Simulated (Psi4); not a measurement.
# UPBE/cc-pVTZ run of PO (Phosphorus monoxide)

What is the vertical doublet–quartet gap of PO (Phosphorus monoxide) at UPBE/cc-pVTZ? 

The results are computed with Psi4 1.11.

1 further run of the same task is left out (it didn't finish).

**What is known from experiment.**

Q: How long is the bond?
A: Ultraviolet spectroscopy gives an equilibrium length $r_e = 1.4759$ Å [6]. An older compiled distance is $147.4$ pm [5]. Another old value, $1.449$ Å [4], is too short: it disagrees with the rotational constant below, whereas $1.4759$ Å fits it.

Q: What is the rotational constant?
A: For $^{31}\mathrm{P}^{16}\mathrm{O}$ in its $X\,^2\Pi$ ground state, the compiled $B_e$ is $0.7337$ cm$^{-1}$ [1].

Q: How far is the ground state split?
A: The two components of $X\,^2\Pi$ lie $223.8$ cm$^{-1}$ apart, an old value read from the heads of electronic bands [8].

Q: How strongly does PO bind an electron?
A: Compiled electron affinities of the neutral radical are $1.092$ eV [3] and $1.11$ eV [2], the latter being the older value. Spin-orbit coupling lowers neutral PO by half the doublet splitting, so a calculation without it overestimates the affinity by roughly $0.01$ eV on this account.

Q: How strong is the bond?
A: The compiled bond energy is $141$ kcal/mol [7]. Zero-point vibration takes up roughly $2$ kcal/mol of the well depth, so a static calculation should give a larger figure than a dissociation energy counted from the lowest vibrational level.

Sources

[1] a printed reference work, on spectroscopic constants of diatomic molecules
[2] a printed reference work, on molecular dipole moments, polarizabilities and electron affinities
[3] a printed reference work, on electron affinities of atoms and small molecules
[4] a printed reference work, on dissociation energies and lengths of chemical bonds
[5] a printed reference work, on bond energies and lengths of gaseous monoxides
[6] a printed reference work, on gas-phase molecular structures of inorganic molecules
[7] a printed reference work, on lone pairs, electronegativity and diatomic bond energies
[8] a printed reference work, on spectroscopic constants of diatomic molecules

This is context; the session makes no direct comparison.

**1. The molecule**

The species is PO (2 atoms), meant as a doublet with charge 0. As SMILES, `O=[P]`. Geometry: relaxed at PBE0-D4/def2-TZVP.

Bond lengths: O1–P2 1.474 Å.

**2. Energy and gradient at UPBE/cc-pVTZ**

run_ase.py reads:

```python
import numpy as np
from ase.calculators.psi4 import Psi4
from ase import Atoms

atoms = Atoms(['O', 'P'], positions=[
    [0.000000, 0.000000, -0.009450],
    [0.000000, 0.000000, 1.464540],
])
calc = Psi4(atoms=atoms, method='pbe', basis='cc-pVTZ', memory='2200MB', num_threads=1, charge=0, multiplicity=2, label='calc', reference='uks')
calc.psi4.set_options({'puream': True, 'e_convergence': 1e-09, 'd_convergence': 1e-08, 'scf_type': 'pk', 'dft_radial_points': 99, 'dft_spherical_points': 590, 'maxiter': 100})
atoms.calc = calc

forces = atoms.get_forces()
print(f'energy: {atoms.get_potential_energy():.6f} eV')
print('forces / eV A^-1')
print(np.round(forces, 5))
```

Started as:

```bash
$ python run_ase.py
```

calc.dat, shortened:

```text
[...]
  Running in c1 symmetry.
[...]
  Nuclear repulsion =   43.081204947387704
[...]
  Multiplicity = 2
[...]
  Nalpha       = 12
  Nbeta        = 11
[...]
    Number of basis functions: 64
[...]
   @UKS iter   1:  -416.09829296436828   -6.42402e-02   1.27973e-02 DIIS/ADIIS
[...]
   @UKS iter  12:  -416.35132936914067   -1.53477e-12   5.42229e-09 DIIS
[...]
   @S^2 Observed:                7.531742238E-01
[...]
    Orbital Energies [Eh]
    ---------------------
    Alpha Occupied:
       1A    -76.394636     2A    -18.789326     3A     -6.370269
       4A     -4.592224     5A     -4.586013     6A     -4.584234
       7A     -0.941396     8A     -0.501665     9A     -0.356984
      10A     -0.355775    11A     -0.345072    12A     -0.161524
    Alpha Virtual:
      13A     -0.155064    14A     -0.000468    15A      0.198191
      16A      0.213742    17A      0.217631    18A      0.226814
      19A      0.228598    20A      0.264351    21A      0.325101
      22A      0.326832    23A      0.481443    24A      0.615037
      25A      0.616304    26A      0.672738    27A      1.103809
[...]
  @UKS Final Energy:  -416.35132936914067
   => Energetics <=
    Nuclear Repulsion Energy =             43.0812049473877039
    One-Electron Energy =                -660.7870303935128504
    Two-Electron Energy =                 232.8867829973649464
    DFT Exchange-Correlation Energy =     -31.5322869203805176
    Empirical Dispersion Energy =           0.0000000000000000
    VV10 Nonlocal Energy =                  0.0000000000000000
    Total Energy =                       -416.3513293691406716
[...]
 Multipole Moments:
 ------------------------------------------------------------------------------------
     Multipole            Electronic (a.u.)      Nuclear  (a.u.)        Total (a.u.)
 ------------------------------------------------------------------------------------
 L = 1.  Multiply by 2.5417464519 to convert [e a0] to [Debye]
 Dipole X            :         -0.0000000            0.0000000           -0.0000000
 Dipole Y            :          0.0000000            0.0000000            0.0000000
 Dipole Z            :          1.1558862           -0.4665088            0.6893775
 Magnitude           :                                                    0.6893775
[...]
  -Total Gradient:
     Atom            X                  Y                   Z
    ------   -----------------  -----------------  -----------------
       1        0.000000000000    -0.000000000000     0.035358887508
       2        0.000000000000     0.000000000000    -0.035360769992
[...]
```

The script printed:

```text
energy: -11329.496745 eV
forces / eV A^-1
[[-0.       0.      -1.81823]
 [-0.      -0.       1.81832]]
```

Run time: 9 s. Hardware: 1 thread of Intel Xeon 6975P-C (Granite Rapids), shared host; peak memory 0.67 GiB.

**3. The quartet**

calc.py reads:

```python
import psi4

psi4.set_memory(2200000000)
psi4.set_num_threads(1)
psi4.set_output_file('output.dat', False)

m = psi4.geometry("""
0 4
O      0.000000     0.000000    -0.009450
P      0.000000     0.000000     1.464540
symmetry c1
no_reorient
no_com
""")

psi4.set_options({
    'reference': 'uks',
    'puream': True,
    'e_convergence': 1e-09,
    'd_convergence': 1e-08,
    'scf_type': 'pk',
    'dft_radial_points': 99,
    'dft_spherical_points': 590,
    'maxiter': 100,
})

E, wfn = psi4.gradient("pbe/cc-pVTZ", molecule=m, return_wfn=True)
psi4.oeprop(wfn, "QUADRUPOLE", "MULLIKEN_CHARGES", "WIBERG_LOWDIN_INDICES")
print('gradient / Eh bohr^-1')
print(E.np.round(6))
print(f'energy = {wfn.energy():.10f} Eh')
```

Started as:

```bash
$ python calc.py
```

output.dat, shortened:

```text
[...]
  Running in c1 symmetry.
[...]
  Nuclear repulsion =   43.081204947387704
[...]
  Multiplicity = 4
[...]
  Nalpha       = 13
  Nbeta        = 10
[...]
    Number of basis functions: 64
[...]
   @UKS iter   1:  -415.99200258991038    4.20501e-02   1.15457e-02 DIIS/ADIIS
[...]
   @UKS iter  13:  -416.19838550556221   -1.70530e-13   9.35141e-10 DIIS
[...]
   @S^2 Observed:                3.754982889E+00
[...]
  @UKS Final Energy:  -416.19838550556221
   => Energetics <=
    Nuclear Repulsion Energy =             43.0812049473877039
    One-Electron Energy =                -660.2596919804369691
    Two-Electron Energy =                 232.5394390067415031
    DFT Exchange-Correlation Energy =     -31.5593374792544843
    Empirical Dispersion Energy =           0.0000000000000000
    VV10 Nonlocal Energy =                  0.0000000000000000
    Total Energy =                       -416.1983855055622143
[...]
  -Total Gradient:
     Atom            X                  Y                   Z
    ------   -----------------  -----------------  -----------------
       1       -0.000000000000     0.000000000000     0.103429051974
       2        0.000000000000    -0.000000000000    -0.103431666969
[...]
 Multipole Moments:
 ------------------------------------------------------------------------------------
     Multipole            Electronic (a.u.)      Nuclear  (a.u.)        Total (a.u.)
 ------------------------------------------------------------------------------------
 L = 1.  Multiply by 2.5417464519 to convert [e a0] to [Debye]
 Dipole X            :          0.0000000            0.0000000            0.0000000
 Dipole Y            :          0.0000000            0.0000000            0.0000000
 Dipole Z            :        -40.8207558           41.3708292            0.5500734
 Magnitude           :                                                    0.5500734
 L = 2.  Multiply by 1.3450342976 to convert [e a0^2] to [Debye ang]
 Quadrupole XX       :        -13.6319468            0.0000000          -13.6319468
 Quadrupole XY       :          0.0000000            0.0000000            0.0000000
[...]
```

Standard output:

```text
gradient / Eh bohr^-1
[[-0.        0.        0.103429]
 [ 0.       -0.       -0.103432]]
energy = -416.1983855056 Eh
```

Wall time 8.7 s (1 thread of Intel Xeon 6975P-C (Granite Rapids), shared host); peak memory 0.63 GiB.

**4. Results**

Level: UPBE/cc-pVTZ.

```
                                        quantity          value
                           doublet: total energy  -416.35133 Eh
                          doublet: dipole moment         1.75 D
     doublet: HOMO energy (highest over α and β)       -4.40 eV
      doublet: LUMO energy (lowest over α and β)       -4.22 eV
                                   doublet: ⟨S²⟩          0.753
               doublet: largest force on an atom     1.818 eV/Å
                           quartet: total energy  -416.19839 Eh
                          quartet: dipole moment         1.40 D
     quartet: HOMO energy (highest over α and β)       -4.99 eV
                                   quartet: ⟨S²⟩          3.755
               quartet: largest force on an atom     5.319 eV/Å
vertical energy of the quartet above the doublet       4.162 eV
```

**Reading.** At this shape the quartet lies 4.16 eV (402 kJ/mol) above the doublet. The largest force (doublet) is 1.82 eV/Å: the shape isn't a stationary point for this species at this level.
